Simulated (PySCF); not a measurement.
# OF2 (oxygen difluoride): levels of theory compared

Wanted: a comparison of 6 runs (B2PLYP/cc-pVTZ, B3LYP/cc-pVTZ, BHLYP/cc-pVTZ, M06-2X/cc-pVTZ, wB97X/cc-pVTZ, SCS-MP2/cc-pVTZ) of OF2 (oxygen difluoride). Input form: a Python script.

The calculation is run with PySCF 2.14.0.

1 further run of the same task is left out (set aside as unsound or not needed).

**Experimental background.**

Oxygen difluoride, F₂O: measured properties of the free molecule

Oxygen difluoride is a bent molecule of C₂ᵥ symmetry, in which two equal single bonds join the fluorine atoms to a central oxygen that keeps two lone pairs. All values here are for the gas and come from reference works.

Microwave spectroscopy gives an equilibrium O–F distance of 1.4053 Å and an equilibrium F–O–F angle of 103.07° [6]. Another compilation lists 1.42 Å [5], an older value that is too long by about 0.015 Å. The angle hardly changes between compilations: 103.1° for the effective r₀ structure [4] and 103.2° [5].

Because the two fluorine atoms lie close to the axis of least inertia, the molecule is a near-prolate asymmetric top. Its rotational constants in the ground vibrational level are A₀ = 1.961 cm⁻¹, B₀ = 0.363 cm⁻¹ and C₀ = 0.306 cm⁻¹ [4].

Although the bonds are polar, the total dipole moment is small, listed as 0.297 D [7] and 0.30 D [8]. A further entry of 0.2 D [5] is old and coarse, and is too low.

The bonds are weak, and the molecule lies slightly above its elements in enthalpy. The formation enthalpy of the ideal gas at 0 K is 6.40 ± 0.38 kcal/mol [3]. The standard enthalpy of formation is given as 24.7 kJ/mol [1], or about 5.9 kcal/mol; an older compiled value at 298.15 K is 5.5 kcal/mol [2], which is somewhat low. The step from 6.40 to 5.9 kcal/mol is about what the heat contents of the molecule and its elements require between 0 K and room temperature. Zero-point energy matters here: it raises the 0 K formation enthalpy by roughly 0.7 kcal/mol over the static reaction energy, which is more than the quoted uncertainty.

Sources

[1] a printed reference work, on thermochemical data of elements and inorganic compounds
[2] a printed reference work, on heats and free energies of formation, inorganic compounds
[3] a printed reference work, on enthalpies of formation of small gas molecules
[4] a printed reference work, on rotational constants and geometry of small molecules
[5] a printed reference work, on dipole moments and bond data of small molecules
[6] a printed reference work, on gas-phase molecular structures of inorganic molecules
[7] a printed reference work, on dielectric and surface properties of inorganic substances
[8] a printed reference work, on bond lengths and dipole moments of small molecules

This is context; the session makes no direct comparison.

## 1. Starting point

OF2: 3 atoms, total charge 0, spin state singlet. As SMILES, `FOF`. The shape is that of a PBE0-D4/def2-TZVP optimisation.

Bond lengths: F1–O2 1.381 Å, O2–F3 1.381 Å. Angles: F1–O2–F3 103.9°.

## 2. The energy at B2PLYP/cc-pVTZ (run 1)

Contents of run.py:

```python
# oxygen difluoride
from pyscf import gto, dft, mp

mol = gto.M(
    atom=[
    ('F', (0.953290, -0.339960, 0.488270)),
    ('O', (0.000520, 0.563910, 0.062040)),
    ('F', (-0.953810, -0.223960, -0.550310)),
],
    charge=0,
    basis='cc-pvtz',
    spin=0,
    verbose=3,
    max_memory=1860,
)

calc0 = dft.RKS(mol, xc='0.53*HF + 0.47*B88, 0.73*LYP')
calc0.conv_tol = 1e-10
calc0.grids.level = 5
calc0.kernel()
if not calc0.converged:
    calc0 = calc0.newton().run(calc0.mo_coeff, calc0.mo_occ)

pt = mp.MP2(calc0, frozen=3).run()
e_final = calc0.e_tot + 0.27 * pt.e_corr
print('PT2 part  %.8f' % (0.27 * pt.e_corr))
print('E = %.10f Eh' % e_final)
```

Run with:

```sh
OMP_NUM_THREADS=1 python run.py
```

Log:

```text
converged SCF energy = -274.369997723331
E(RMP2) = -275.279323114286  E_corr = -0.909325390954844
E(SCS-RMP2) = -275.258103514236  E_corr = -0.888105790904733
PT2 part  -0.24551786
E = -274.6155155789 Eh
```

Run time: 9 s. Hardware: 1 thread of Arm Neoverse V1, shared host; peak memory 0.43 GiB.

## 3. The energy at B3LYP/cc-pVTZ (run 2)

Contents of calc.py:

```python
from pyscf import gto, dft

mol = gto.M(
    atom='''
F    0.953290  -0.339960   0.488270
O    0.000520   0.563910   0.062040
F   -0.953810  -0.223960  -0.550310
''',
    spin=0,
    basis='cc-pvtz',
    max_memory=1860,
    verbose=3,
)

mf = dft.RKS(mol)
mf.xc = 'b3lyp'
mf.conv_tol = 1e-10
mf.grids.level = 5
mf.kernel()
if not mf.converged:
    mf = mf.newton().run(mf.mo_coeff, mf.mo_occ)

energy = mf.e_tot
print('Final energy', energy)
```

Run with:

```sh
OMP_NUM_THREADS=1 python calc.py
```

Log:

```text
converged SCF energy = -274.76773862671
Final energy -274.7677386267102
```

Wall time 9 s (1 thread of Arm Neoverse V1, shared host); peak memory 0.43 GiB.

Runs 3 to 5 aren't shown in full; the table further down has their settings and results.

## 4. A single-point energy at SCS-MP2/cc-pVTZ (run 6)

Contents of calc.py:

```python
# oxygen difluoride
from pyscf import gto, scf, mp

mol = gto.Mole()
mol.atom = '''
F      1.801457    -0.642431     0.922697
O      0.000983     1.065635     0.117239
F     -1.802440    -0.423223    -1.039935
'''
mol.basis = 'cc-pvtz'
mol.unit = 'bohr'
mol.max_memory = 1860
mol.spin = 0
mol.verbose = 4
mol.build()

myscf = scf.RHF(mol)
myscf.conv_tol = 1e-10
myscf.kernel()
if not myscf.converged:
    myscf = myscf.newton().run(myscf.mo_coeff, myscf.mo_occ)

pt = mp.MP2(myscf, frozen=3).run()
e_final = myscf.e_tot + 1.2 * pt.e_corr_os + pt.e_corr_ss / 3
print(f'total energy: {e_final:.8f} hartree')
```

Run with:

```sh
OMP_NUM_THREADS=1 python calc.py
```

Log:

```text
PySCF version 2.14.0

[INPUT] num. atoms = 3
[INPUT] num. electrons = 26
[INPUT] charge = 0
[INPUT] spin (= nelec alpha-beta = 2S) = 0
[INPUT] symmetry False subgroup None
[INPUT] Mole.unit = bohr
[INPUT] Symbol           X                Y                Z      unit          X                Y                Z       unit  Magmom
[INPUT]  1 F      0.953289990852  -0.339959844789   0.488270224984 AA    1.801457000000  -0.642431000000   0.922697000000 Bohr   0.0
[INPUT]  2 O      0.000520181198   0.563909757159   0.062040207031 AA    0.000983000000   1.065635000000   0.117239000000 Bohr   0.0
[INPUT]  3 F     -0.953810172051  -0.223959966737  -0.550309902838 AA   -1.802440000000  -0.423223000000  -1.039935000000 Bohr   0.0

nuclear repulsion = 74.8993295926173
number of shells = 27
number of NR pGTOs = 126
number of NR cGTOs = 90
basis = cc-pvtz
ecp = {}

******** <class 'pyscf.scf.hf.RHF'> ********
method = RHF
initial guess = minao
damping factor = 0
level_shift factor = 0
DIIS = <class 'pyscf.scf.diis.CDIIS'>
diis_start_cycle = 1
diis_space = 8
diis_damp = 0
SCF conv_tol = 1e-10
SCF conv_tol_grad = None
SCF max_cycles = 50
direct_scf = True
direct_scf_tol = 1e-13
Set gradient conv threshold to 1e-05
Initial guess from minao.
init E= -273.553061836537
  HOMO = -0.318867301500083  LUMO = -0.0498942079053677  gap/eV = 7.31913
cycle= 1 E= -273.464050897378  delta_E= 0.089  |g|= 0.737  |ddm|=  1.5
  HOMO = -0.636688146673366  LUMO = 0.033911087638911  gap/eV = 18.24793
cycle= 2 E= -273.514628827488  delta_E= -0.0506  |g|= 0.579  |ddm|= 0.515
  HOMO = -0.583166134520543  LUMO = 0.127716903385231  gap/eV = 19.34411
cycle= 3 E= -273.560399122148  delta_E= -0.0458  |g|= 0.0765  |ddm|= 0.214
  HOMO = -0.571145678553766  LUMO = 0.15314149616248  gap/eV = 19.70886
cycle= 4 E= -273.56184357883  delta_E= -0.00144  |g|= 0.0309  |ddm|= 0.0487
  HOMO = -0.573648687179489  LUMO = 0.152134320210845  gap/eV = 19.74956
cycle= 5 E= -273.562172485089  delta_E= -0.000329  |g|= 0.00928  |ddm|= 0.0259
  HOMO = -0.571850708015779  LUMO = 0.153084866903349  gap/eV = 19.72650
cycle= 6 E= -273.562225946991  delta_E= -5.35e-05  |g|= 0.00276  |ddm|= 0.0134
  HOMO = -0.57145099343485  LUMO = 0.153026594405976  gap/eV = 19.71404
cycle= 7 E= -273.562230307328  delta_E= -4.36e-06  |g|= 0.00056  |ddm|= 0.00427
  HOMO = -0.571265562561249  LUMO = 0.153131184600422  gap/eV = 19.71184
cycle= 8 E= -273.562230454419  delta_E= -1.47e-07  |g|= 8.27e-05  |ddm|= 0.000758
  HOMO = -0.571269476181115  LUMO = 0.153112775826905  gap/eV = 19.71145
cycle= 9 E= -273.562230457881  delta_E= -3.46e-09  |g|= 1.69e-05  |ddm|= 9.74e-05
  HOMO = -0.571270730294929  LUMO = 0.153110528585035  gap/eV = 19.71142
cycle= 10 E= -273.562230458054  delta_E= -1.74e-10  |g|= 4.74e-06  |ddm|= 2.01e-05
  HOMO = -0.571271032029891  LUMO = 0.153109880674604  gap/eV = 19.71141
cycle= 11 E= -273.562230458071  delta_E= -1.63e-11  |g|= 1.19e-06  |ddm|= 6.82e-06
  HOMO = -0.571271127822916  LUMO = 0.153109724483439  gap/eV = 19.71141
Extra cycle  E= -273.56223045807  delta_E= 5.12e-13  |g|= 6.53e-07  |ddm|= 1.21e-06
converged SCF energy = -273.56223045807

******** <class 'pyscf.mp.mp2.RMP2'> ********
nocc = 10, nmo = 87
frozen orbitals 3
E(RMP2) = -274.316604780204  E_corr = -0.754374322134127
E(SCS-RMP2) = -274.299768075409  E_corr = -0.737537617339257
E_corr(same-spin) = -0.193513349101956
E_corr(oppo-spin) = -0.560860973032171
total energy: -274.29976808 hartree
```

Wall time 1.9 s (1 thread of Arm Neoverse V1, shared host); peak memory 0.21 GiB.

## 5. Overview of the runs

```
run            level  frozen core orbitals  integration grid  energy (Eh)  dipole moment (D) of the reference  HOMO energy (eV)  LUMO energy (eV)  wall time
  1   B2PLYP/cc-pVTZ                     3                 5  -274.615516                                0.32            -11.88              0.34        9 s
  2    B3LYP/cc-pVTZ                     –                 5  -274.767739                                0.26             -9.25             -2.26        9 s
  3    BHLYP/cc-pVTZ                     –                 5  -274.640096                                0.31            -11.87             -0.14        9 s
  4   M06-2X/cc-pVTZ                     –                 5  -274.667077                                0.29            -11.85             -0.19       18 s
  5    wB97X/cc-pVTZ                     –                 5  -274.701361                                0.27            -12.14              0.76       12 s
  6  SCS-MP2/cc-pVTZ                     3                 –  -274.299768                                0.38            -15.55              4.17      1.9 s
```

## 6. Outcome

```
                                          quantity          value
                               run 6: total energy  -274.29977 Eh
       run 6: dipole moment (Hartree–Fock density)         0.38 D
        run 6: HOMO energy (Hartree–Fock orbitals)      -15.55 eV
        run 6: LUMO energy (Hartree–Fock orbitals)        4.17 eV
      run 6: HOMO–LUMO gap (Hartree–Fock orbitals)       19.71 eV
run 6: correlation energy (3 core orbitals frozen)     -737.5 mEh
```

**Reading.** Over runs 1, 2, 3, 4, 5 the dipole moment (its size) runs from 0.26 D (B3LYP/cc-pVTZ) to 0.32 D (B2PLYP/cc-pVTZ). A double hybrid's value is that of its SCF part. Over runs 1, 2, 3, 4, 5 the HOMO–LUMO gap runs from 6.99 eV (B3LYP/cc-pVTZ) to 12.90 eV (wB97X/cc-pVTZ). Totals of different functionals can't be ranked against each other. All runs together took 59 s, the longest 18 s.
